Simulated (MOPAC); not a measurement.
# SiH (SMILES [SiH]): AM1

What is the vertical ionisation energy of SiH at AM1? 

The results are computed with MOPAC 23.2.5.

7 further runs of the same task are left out: 7 set aside as unsound or not needed.

**Experimental background.**

Silylidyne, SiH: measured properties of the free radical

All values refer to the gas-phase diatomic molecule and, apart from the plasma measurement, describe its ground state. All are taken from reference works.

Electronic spectroscopy gives the rotational constant of the X ²Π state, B_e = 7.500 cm⁻¹ [5]. For ²⁸SiH this constant corresponds to the compiled bond lengths, which are 1.520 Å [2] and 1.521 Å [3].

For the vibration, molecular spectroscopy gives a harmonic wavenumber ω_e of 2045 cm⁻¹ for ²⁸SiH [4], while another compilation has 2041.8 cm⁻¹ [2]. Both are harmonic constants, so they compare directly with a calculated harmonic frequency and not with an anharmonic fundamental.

Laser-induced fluorescence detects the radical in silane or disilane plasmas, where it is excited from X ²Π to A ²Δ at 413 nm [6]. This corresponds to a photon energy of about 3.0 eV.

The compiled dissociation energy D₀ is 3.06 eV [4]. It is counted from the lowest vibrational level, so a well depth calculated without zero-point energy should be larger by roughly 0.13 eV, which far exceeds the last digit quoted.

Compiled thermochemical data give an enthalpy of formation from the elements of 376.6 ± 8.4 kJ/mol at 298 K [1]. That uncertainty, nearly 0.1 eV, limits how closely the value can test a calculated energy.

Sources

[1] a printed reference work, on enthalpies of formation of free radicals
[2] a printed reference work, on ab initio calculations of small molecule properties
[3] a printed reference work, on bond force constants and lengths of diatomic molecules
[4] a printed reference work, on spectroscopic constants of diatomic molecules
[5] a printed reference work, on spectroscopic constants of diatomic molecules
[6] a printed reference work, on laser-induced fluorescence detection of plasma species

The runs below aren't set against these values.

## Step 1: The structure to begin with

SiH: 2 atoms, total charge 0, spin state doublet. As SMILES, `[SiH]`. Geometry: optimised at AM1.

Bond lengths: Si1–H2 1.454 Å.

## Step 2: The harmonic vibrations at AM1

run.mop

```
AM1 FORCE CHARGE=0 THERMO(298,398,100) THREADS=1 AUX(PRECISION=6)
job HSi
[SiH]
Si     0.007592 +1    -0.001065 +1     0.031711 +1
H     -0.005856 +1    -0.008429 +1     1.485333 +1
```

Command:

```
$ mopac run.mop
```

run.out:

```text
MOPAC v23.2.5
AM1 CALCULATION RESULTS

 *  AM1        - The AM1 Hamiltonian to be used
 *
 *
 *
 *                 CHARGE ON SYSTEM = 0
 *
 *
 *
 *  FORCE      - FORCE CALCULATION SPECIFIED
 *  THREADS=1  - MULTI-THREADING NOT USED
 *  AUX        - OUTPUT AUXILIARY INFORMATION
 *  THERMO     - THERMODYNAMIC QUANTITIES TO BE CALCULATED
AM1 FORCE CHARGE=0 THERMO(298,398,100) THREADS=1 AUX(PRECISION=6)
 job HSi
 [SiH]
   ATOM   CHEMICAL          X               Y               Z
  NUMBER   SYMBOL      (ANGSTROMS)     (ANGSTROMS)     (ANGSTROMS)

     1      Si          0.00759200  *  -0.00106500  *   0.03171100  *
     2       H         -0.00585600  *  -0.00842900  *   1.48533300  *

          CARTESIAN COORDINATES

    NO.       ATOM           X           Y           Z

     1        Si          0.0076     -0.0011      0.0317
     2         H         -0.0059     -0.0084      1.4853

           Empirical Formula: H Si  =     2 atoms

      MOLECULAR POINT GROUP   :   C*v

          UHF CALCULATION, NO. OF ALPHA ELECTRONS =    3
                           NO. OF BETA  ELECTRONS =    2

          HEAT OF FORMATION =      89.397885 KCALS/MOLE

          CARTESIAN COORDINATE DERIVATIVES

   NUMBER  ATOM         X            Y            Z

     1      Si     -0.115121     0.000000     0.000000
     2       H      0.115121     0.000000     0.000000

 DIPOLE           X         Y         Z       TOTAL
 POINT-CHG.    -2.140     0.000     0.000     2.140
 HYBRID         3.117    -0.000    -0.000     3.117
 SUM            0.977    -0.000    -0.000     0.977

          GRADIENT NORM =   0.16281

          MOLECULAR WEIGHT =   29.09

          ROTATIONAL CONSTANTS IN CM(-1)

          A =    0.00000000   B =    8.19860724   C =    8.19860723

           PRINCIPAL MOMENTS OF INERTIA IN UNITS OF 10**(-40)*GRAM-CM**2

          A =        0.0000   B =        3.4143   C =        3.4143

          ORIENTATION OF MOLECULE IN FORCE CALCULATION

    NO.       ATOM         X         Y         Z

     1         Si      -0.0504    0.0000    0.0000
     2          H       1.4033    0.0000    0.0000

    FIRST DERIVATIVES WILL BE USED IN THE CALCULATION OF SECOND DERIVATIVES

          ESTIMATED TIME TO COMPLETE CALCULATION =        0.00 SECONDS

    FOR POINT-GROUP C*v  THERE ARE  84 UNIQUE SYMMETRY FUNCTIONS.

 STEP:   1 TIME =     0.00 SECS, INTEGRAL =      0.00 TIME LEFT: 172800.00
 STEP:   2 TIME =     0.00 SECS, INTEGRAL =      0.00 TIME LEFT: 172800.00
 STEP:   3 TIME =     0.00 SECS, INTEGRAL =      0.00 TIME LEFT: 172800.00
 STEP:   4 TIME =     0.01 SECS, INTEGRAL =      0.01 TIME LEFT: 172799.99
 STEP:   5 TIME =     0.00 SECS, INTEGRAL =      0.01 TIME LEFT: 172799.99
 STEP:   6 TIME =     0.00 SECS, INTEGRAL =      0.01 TIME LEFT: 172799.99

(To convert to Hartree/Bohr^2, multiply by (10^(-21) x N x a0^2)/(4.184 x 627.51) =  0.0642)

           FORCE MATRIX IN MILLIDYNES/ANGSTROM

                 Si  1       H  2
 ------------------------------
    Si    1   2.859242
     H    2   2.869154   2.879067

          HEAT OF FORMATION =      89.397885 KCALS/MOLE

          ZERO POINT ENERGY       3.198 KCAL/MOL

           NORMAL COORDINATE ANALYSIS (Total motion = 1 Angstrom)

   Root No.       1

                 1 Sig

                2237.2

           1   -0.0346
           2    0.0000
           3    0.0000
           4    0.9654
           5   -0.0000
           6   -0.0000

           MASS-WEIGHTED COORDINATE ANALYSIS (NORMAL COORDINATES)

   Root No.       1

                 1 Sig

                2237.2

           1   -0.1861
           2    0.0000
           3    0.0000
           4    0.9825
           5   -0.0000
           6   -0.0000

          DESCRIPTION OF VIBRATIONS

 VIBRATION          1    1Sig        ATOM PAIR     ENERGY CONTRIBUTION    RADIAL
 FREQUENCY          2237.17         Si1 -- H 2        +100.0% (100.0%)    100.0%
 TRANSITION DIPOLE   0.2857
 TRAVEL (Ang.)       0.1760
 REDUCED MASS        0.9730
 EFFECTIVE MASS      1.3289
 FORCE CONSTANT      2.8691

      SYMMETRY NUMBER FOR POINT-GROUP C*v =  1

          SYSTEM IS A GROUND STATE

 [SiH]
 job HSi

          MOLECULE IS LINEAR

          THERE ARE  1 GENUINE VIBRATIONS IN THIS SYSTEM
          THIS THERMODYNAMICS CALCULATION IS LIMITED TO
          MOLECULES WHICH HAVE NO INTERNAL ROTATIONS

                    CALCULATED THERMODYNAMIC PROPERTIES
                                          *
   TEMP. (K)   PARTITION FUNCTION   H.O.F.    ENTHALPY  HEAT CAPACITY ENTROPY
                                   KCAL/MOL   CAL/MOLE    CAL/K/MOL  CAL/K/MOL

 298.00  VIB.     0.1000D+01                     0.1303     0.0047     0.0005
         ROT.     0.2526D+02                   592.1869     1.9872     8.4046
         INT.     0.2526D+02                   592.3172     1.9919     8.4050
         TRA.     0.1517D+27                  1480.4672     4.9680    36.0355
         TOT.                       89.398    2072.7844     6.9599    44.4405

 298.00  VIB.     0.1000D+01                     0.1303     0.0047     0.0005
         ROT.     0.2526D+02                   592.1869     1.9872     8.4046
         INT.     0.2526D+02                   592.3172     1.9919     8.4050
         TRA.     0.1517D+27                  1480.4672     4.9680    36.0355
         TOT.                       89.398    2072.7844     6.9599    44.4405

 398.00  VIB.     0.1000D+01                     1.9668     0.0400     0.0056
         ROT.     0.3374D+02                   790.9073     1.9872     8.9796
         INT.     0.3375D+02                   792.8741     2.0272     8.9851
         TRA.     0.2342D+27                  1977.2682     4.9680    37.4730
         TOT.                       90.095    2770.1423     6.9952    46.4581

   *: NOTE: HEATS OF FORMATION ARE RELATIVE TO THE
            ELEMENTS IN THEIR STANDARD STATE AT 298K
              (=  Standard Enthalpy of Formation).

            Hvib:  Zero-point energy is not included.
                   frequencies of less than zero cm-1 are not included.
            Hrot = (3/2)RT
            Htra = (3/2)RT + pV = (5/2)RT

            Heat capacity is Cp, not Cv

           FORCE CONSTANT IN CARTESIAN COORDINATES (Millidynes/A)

    ATOM   CHEMICAL       X               Y               Z
   NUMBER   SYMBOL  FORCE CONSTANT  FORCE CONSTANT  FORCE CONSTANT

      1      Si        2.869139        0.006304        0.006304
      2       H        2.869140        0.006304        0.006304

 *                    *
 * JOB ENDED NORMALLY *
 *                    *

 TOTAL JOB TIME:             0.02 SECONDS

 == MOPAC DONE ==
```

It took 0.04 s on 1 thread of AMD EPYC 9R45 (Zen 5), shared host.

## Step 3: The singlet cation: the energy at AM1

hsi.mop

```
CHARGE=1 1SCF DISP SINGLET AM1 AUX(PRECISION=6) T=10M THREADS=1
energy of HSi

Si     0.007592 +1    -0.001065 +1     0.031711 +1
H     -0.005856 +1    -0.008429 +1     1.485333 +1
```

Command:

```
$ mopac hsi.mop
```

hsi.out:

```text
MOPAC v23.2.5
AM1 CALCULATION RESULTS

 *  AM1        - The AM1 Hamiltonian to be used
 *  SINGLET    - SPIN STATE DEFINED AS A SINGLET
 *
 *
 *
 *                 CHARGE ON SYSTEM = +1
 *
 *
 *
 *  1SCF       - DO 1 SCF AND THEN STOP
 *  THREADS=1  - MULTI-THREADING NOT USED
 *  AUX        - OUTPUT AUXILIARY INFORMATION
 *  DISP       - PRINT DISPERSION AND HYDROGEN BOND ENERGIES
CHARGE=1 1SCF DISP SINGLET AM1 AUX(PRECISION=6) T=10M THREADS=1
 energy of HSi

   ATOM   CHEMICAL          X               Y               Z
  NUMBER   SYMBOL      (ANGSTROMS)     (ANGSTROMS)     (ANGSTROMS)

     1      Si          0.00759200  *  -0.00106500  *   0.03171100  *
     2       H         -0.00585600  *  -0.00842900  *   1.48533300  *

          CARTESIAN COORDINATES

    NO.       ATOM           X           Y           Z

     1        Si          0.0076     -0.0011      0.0317
     2         H         -0.0059     -0.0084      1.4853

           Empirical Formula: H Si  =     2 atoms

      MOLECULAR POINT GROUP   :   C*v

 SINGLET STATE CALCULATION

      RHF CALCULATION, NO. OF DOUBLY OCCUPIED LEVELS = 2

 -------------------------------------------------------------------------------
 CHARGE=1 1SCF DISP SINGLET AM1 AUX(PRECISION=6) T=10M THREADS=1
 energy of HSi

     1SCF WAS SPECIFIED, SO BFGS WAS NOT USED
     SCF FIELD WAS ACHIEVED

                              AM1 CALCULATION

          FINAL HEAT OF FORMATION =        259.62736 KCAL/MOL =    1086.28086 KJ/MOL

          TOTAL ENERGY            =      -1985.49594 KCAL/MOL = ELECTRONIC ENERGY + CORE-CORE REPULSION
          ENERGY OF ATOMS         =       2245.12330 KCAL/MOL
                              SUM =        259.62736 KCAL/MOL
          DISPERSION ENERGY       =          0.00000 KCAL/MOL
                              SUM =        259.62736 KCAL/MOL = FINAL HEAT OF FORMATION

          TOTAL ENERGY            =        -86.09925 EV
          ELECTRONIC ENERGY       =       -117.57724 EV
          CORE-CORE REPULSION     =         31.47798 EV
          COSMO AREA              =         77.17 SQUARE ANGSTROMS
          COSMO VOLUME            =         63.28 CUBIC ANGSTROMS

          IONIZATION POTENTIAL    =         15.233015 EV
          HOMO LUMO ENERGIES (EV) =        -15.233 -7.304
          NO. OF FILLED LEVELS    =          2
          MOLECULAR WEIGHT        =         29.0934         POINT GROUP:  C*v

          MOLECULAR DIMENSIONS (Angstroms)

            Atom       Atom       Distance
            H     2   Si     1     1.45370
            H     2   Si     1     0.00000
           Si     1    H     2     0.00000

          SCF CALCULATIONS        =          1

          WALL-CLOCK TIME         =      0.008 SECONDS
          COMPUTATION TIME        =      0.004 SECONDS

   ATOM   CHEMICAL          X               Y               Z
  NUMBER   SYMBOL      (ANGSTROMS)     (ANGSTROMS)     (ANGSTROMS)

     1      Si          0.00759200  *  -0.00106500  *   0.03171100  *
     2       H         -0.00585600  *  -0.00842900  *   1.48533300  *

                             CARTESIAN COORDINATES

   1   Si        0.007592000    -0.001065000     0.031711000
   2    H       -0.005856000    -0.008429000     1.485333000

           Empirical Formula: H Si  =     2 atoms

      MOLECULAR POINT GROUP   :   C*v

                  EIGENVALUES
 -20.02366 -15.23301  -7.30390  -7.30390  -4.14371

              NET ATOMIC CHARGES AND DIPOLE CONTRIBUTIONS

  ATOM NO.   TYPE          CHARGE      No. of ELECS.   s-Pop       p-Pop
    1         Si           1.343207        2.6568     1.82240     0.83440
    2          H          -0.343207        1.3432     1.34321
 DIPOLE           X         Y         Z       TOTAL
 POINT-CHG.     0.024     0.013    -2.638     2.638
 HYBRID        -0.025    -0.014     2.690     2.690
 SUM           -0.000    -0.000     0.052     0.052

          ATOMIC ORBITAL ELECTRON POPULATIONS

     Atom    s        px        py        pz
    1 Si   1.82240   0.00007   0.00002   0.83430
    2  H   1.34321

 *                    *
 * JOB ENDED NORMALLY *
 *                    *

 TOTAL JOB TIME:             0.01 SECONDS

 == MOPAC DONE ==
```

Wall time 0.02 s (1 thread of AMD EPYC 9R45 (Zen 5), shared host).

## Step 4: Results

Level: AM1.

| quantity | value |
| --- | --- |
| run 2, AM1: heat of formation | 89.4 kcal/mol |
| run 2, AM1: harmonic wavenumber | 2237 cm⁻¹ |
| run 2, AM1: zero-point energy | 13.4 kJ/mol |
| singlet cation: total energy | -3.16409 Eh |
| singlet cation: HOMO energy | -15.23 eV |
| singlet cation: LUMO energy | -7.30 eV |
| singlet cation: HOMO–LUMO gap | 7.93 eV |
| singlet cation: heat of formation | 259.6 kcal/mol |
| vertical ionisation energy (to the singlet cation) | 7.382 eV |

The vertical ionisation energy comes to 7.38 eV (712 kJ/mol). Only the singlet of the ionised species was computed; a triplet could lie lower. The one mode (run 2, AM1) is real, so the shape is a minimum at this level.
